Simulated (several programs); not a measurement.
**What each method gives for BAs (zincblende)**

Measured values to be reproduced:
- volume: 13.63 Å³ an atom (from the lattice constants; cubic lattice constant; 300 K; a printed reference work on basic properties of III-V compound semiconductors)

Zincblende BAs, relaxed with r2SCAN in the unnamed code, was computed with several methods. The symmetry is F-43m (No. 216, cubic); conventional cell a = 4.784 Å, 13.68 Å³ an atom. B is surrounded by 4 As at 2.07 Å; As is surrounded by 4 B at 2.07 Å. No spin polarisation and no zero-point or thermal motion.

```
B As
1.0
     0.00000    2.39187    2.39187
     2.39187    0.00000    2.39187
     2.39187    2.39187    0.00000
B As
1 1
Direct
  0.00000 0.00000 0.00000
  0.25000 0.25000 0.25000
```

Gaps and times are for a single point on this cell; volume and bulk modulus come from each method's own relaxation or energy curve at fixed shape. Times are rough, from shared hosts (Arm Neoverse N1; Arm Neoverse V1; Intel Xeon 6975P-C), and each method has its own mesh and cell size. PM6 (MOPAC), PM7 (MOPAC), GFN1-xTB (tblite), GFN2-xTB (tblite) treat a cluster of cells at its zone centre, which samples few k points: where these miss a band edge, the gap comes out too large for that reason alone. Gaps from k meshes are read at a limited set of points (mesh, symmetry points, PBE's band edges), so each method's own least gap may be somewhat smaller. xTB and the PM methods were fitted mostly to molecules, and can miss a solid's gap by electronvolts. Minimal bases can be far off for gaps. Times of the plane-wave ladder aren't listed, since it ran on unlike processors and cards. GLLB-SC's gap includes the derivative discontinuity. G0W0 is at finite bands, cutoff and mesh. d marks a direct gap, i an indirect one (no mark: not told apart), a dash a value that wasn't computed or didn't pass its checks.

```json
{"method": "PBEsol", "kind": "semilocal", "gap (eV)": "–", "own volume (Å³/atom)": "13.55", "bulk modulus (GPa)": "–", "atoms computed": "2", "processor time": "–"}
{"method": "light PBE (260 eV and a coarse mesh)", "kind": "light plane-wave", "gap (eV)": "1.19 i", "own volume (Å³/atom)": "–", "bulk modulus (GPa)": "–", "atoms computed": "2", "processor time": "0.44 s"}
{"method": "PBE", "kind": "semilocal", "gap (eV)": "1.19 i", "own volume (Å³/atom)": "13.90", "bulk modulus (GPa)": "131", "atoms computed": "2", "processor time": "–"}
{"method": "PBE/single zeta (GPAW)", "kind": "small basis", "gap (eV)": "2.40 i", "own volume (Å³/atom)": "–", "bulk modulus (GPa)": "–", "atoms computed": "2", "processor time": "–"}
{"method": "LDA", "kind": "semilocal", "gap (eV)": "1.13 i", "own volume (Å³/atom)": "13.25", "bulk modulus (GPa)": "–", "atoms computed": "2", "processor time": "–"}
{"method": "r2SCAN", "kind": "semilocal", "gap (eV)": "1.37 i", "own volume (Å³/atom)": "13.68", "bulk modulus (GPa)": "141", "atoms computed": "2", "processor time": "–"}
{"method": "GFN1-xTB (tblite)", "kind": "tight binding", "gap (eV)": "1.34", "own volume (Å³/atom)": "13.26", "bulk modulus (GPa)": "156", "atoms computed": "cluster", "processor time": "–"}
{"method": "GLLB-SC (GPAW)", "kind": "model potential", "gap (eV)": "1.73", "own volume (Å³/atom)": "–", "bulk modulus (GPa)": "–", "atoms computed": "2", "processor time": "–"}
{"method": "GFN2-xTB (tblite)", "kind": "tight binding", "gap (eV)": "1.03", "own volume (Å³/atom)": "14.71", "bulk modulus (GPa)": "109", "atoms computed": "cluster", "processor time": "–"}
{"method": "PBE/SZV (CP2K)", "kind": "small basis", "gap (eV)": "3.59 i", "own volume (Å³/atom)": "14.57", "bulk modulus (GPa)": "124", "atoms computed": "2", "processor time": "–"}
{"method": "PM7 (MOPAC)", "kind": "semi-empirical", "gap (eV)": "6.83", "own volume (Å³/atom)": "–", "bulk modulus (GPa)": "–", "atoms computed": "cluster", "processor time": "–"}
{"method": "PM6 (MOPAC)", "kind": "semi-empirical", "gap (eV)": "3.34", "own volume (Å³/atom)": "–", "bulk modulus (GPa)": "–", "atoms computed": "cluster", "processor time": "–"}
{"method": "PBE+SOC", "kind": "semilocal", "gap (eV)": "1.12 i", "own volume (Å³/atom)": "–", "bulk modulus (GPa)": "–", "atoms computed": "2", "processor time": "–"}
{"method": "PBE/DZVP (CP2K)", "kind": "small basis", "gap (eV)": "1.23 i", "own volume (Å³/atom)": "14.02", "bulk modulus (GPa)": "128", "atoms computed": "2", "processor time": "–"}
{"method": "G0W0@LDA (140 eV screening cutoff)", "kind": "many-body", "gap (eV)": "1.74", "own volume (Å³/atom)": "–", "bulk modulus (GPa)": "–", "atoms computed": "2", "processor time": "–"}
{"method": "HSE06", "kind": "hybrid", "gap (eV)": "1.83 i", "own volume (Å³/atom)": "13.58", "bulk modulus (GPa)": "–", "atoms computed": "2", "processor time": "–"}
{"method": "G0W0@PBE (260 eV screening cutoff)", "kind": "many-body", "gap (eV)": "1.87", "own volume (Å³/atom)": "–", "bulk modulus (GPa)": "–", "atoms computed": "2", "processor time": "–"}
{"method": "G0W0@HSE06 (180 eV screening cutoff)", "kind": "many-body", "gap (eV)": "2.10", "own volume (Å³/atom)": "–", "bulk modulus (GPa)": "–", "atoms computed": "2", "processor time": "–"}
{"method": "G0W0@PBE0 (180 eV screening cutoff)", "kind": "many-body", "gap (eV)": "2.24", "own volume (Å³/atom)": "–", "bulk modulus (GPa)": "–", "atoms computed": "2", "processor time": "–"}
{"method": "DDH-PBE0", "kind": "hybrid", "gap (eV)": "1.72 i", "own volume (Å³/atom)": "–", "bulk modulus (GPa)": "–", "atoms computed": "2", "processor time": "–"}
{"method": "r2SCANh", "kind": "hybrid", "gap (eV)": "1.86 i", "own volume (Å³/atom)": "–", "bulk modulus (GPa)": "–", "atoms computed": "2", "processor time": "–"}
{"method": "r2SCAN0", "kind": "hybrid", "gap (eV)": "2.60 i", "own volume (Å³/atom)": "–", "bulk modulus (GPa)": "–", "atoms computed": "2", "processor time": "–"}
{"method": "G0W0@r2SCAN (180 eV screening cutoff)", "kind": "many-body", "gap (eV)": "1.96", "own volume (Å³/atom)": "–", "bulk modulus (GPa)": "–", "atoms computed": "2", "processor time": "–"}
{"method": "PBE0", "kind": "hybrid", "gap (eV)": "2.51 i", "own volume (Å³/atom)": "–", "bulk modulus (GPa)": "–", "atoms computed": "2", "processor time": "–"}
{"method": "HSE06+SOC", "kind": "hybrid", "gap (eV)": "1.76 i", "own volume (Å³/atom)": "–", "bulk modulus (GPa)": "–", "atoms computed": "2", "processor time": "–"}
```

Against HSE06 (1.83 eV) and with closed or daggered gaps left aside, the nearest gap at the points sampled is that of r2SCANh (+0.03 eV) and the farthest that of PM7 (MOPAC) (+5.00 eV). HSE06 is only a yardstick of convenience, and nearness to it can be luck.

Volumes against r2SCAN's: PBEsol -1.0 %, PBE +1.6 %, LDA -3.2 %, GFN1-xTB (tblite) -3.1 %, GFN2-xTB (tblite) +7.5 %, PBE/SZV (CP2K) +6.5 %, PBE/DZVP (CP2K) +2.5 %, HSE06 -0.7 %.

Comparison with experiment:
- Volume, measured 13.63 Å³ an atom: PBEsol -0.6 %, PBE +2.0 %, LDA -2.8 %, r2SCAN +0.4 %, GFN1-xTB (tblite) -2.7 %, GFN2-xTB (tblite) +8.0 %, PBE/SZV (CP2K) +7.0 %, PBE/DZVP (CP2K) +2.9 %, HSE06 -0.3 %.
The calculations are for a static lattice; samples hold vibrations, temperature and, in optical gaps, excitons. A measured value is shown where most reports agree with it, and only for the quantities listed.

Only the rows marked +SOC include spin-orbit coupling.
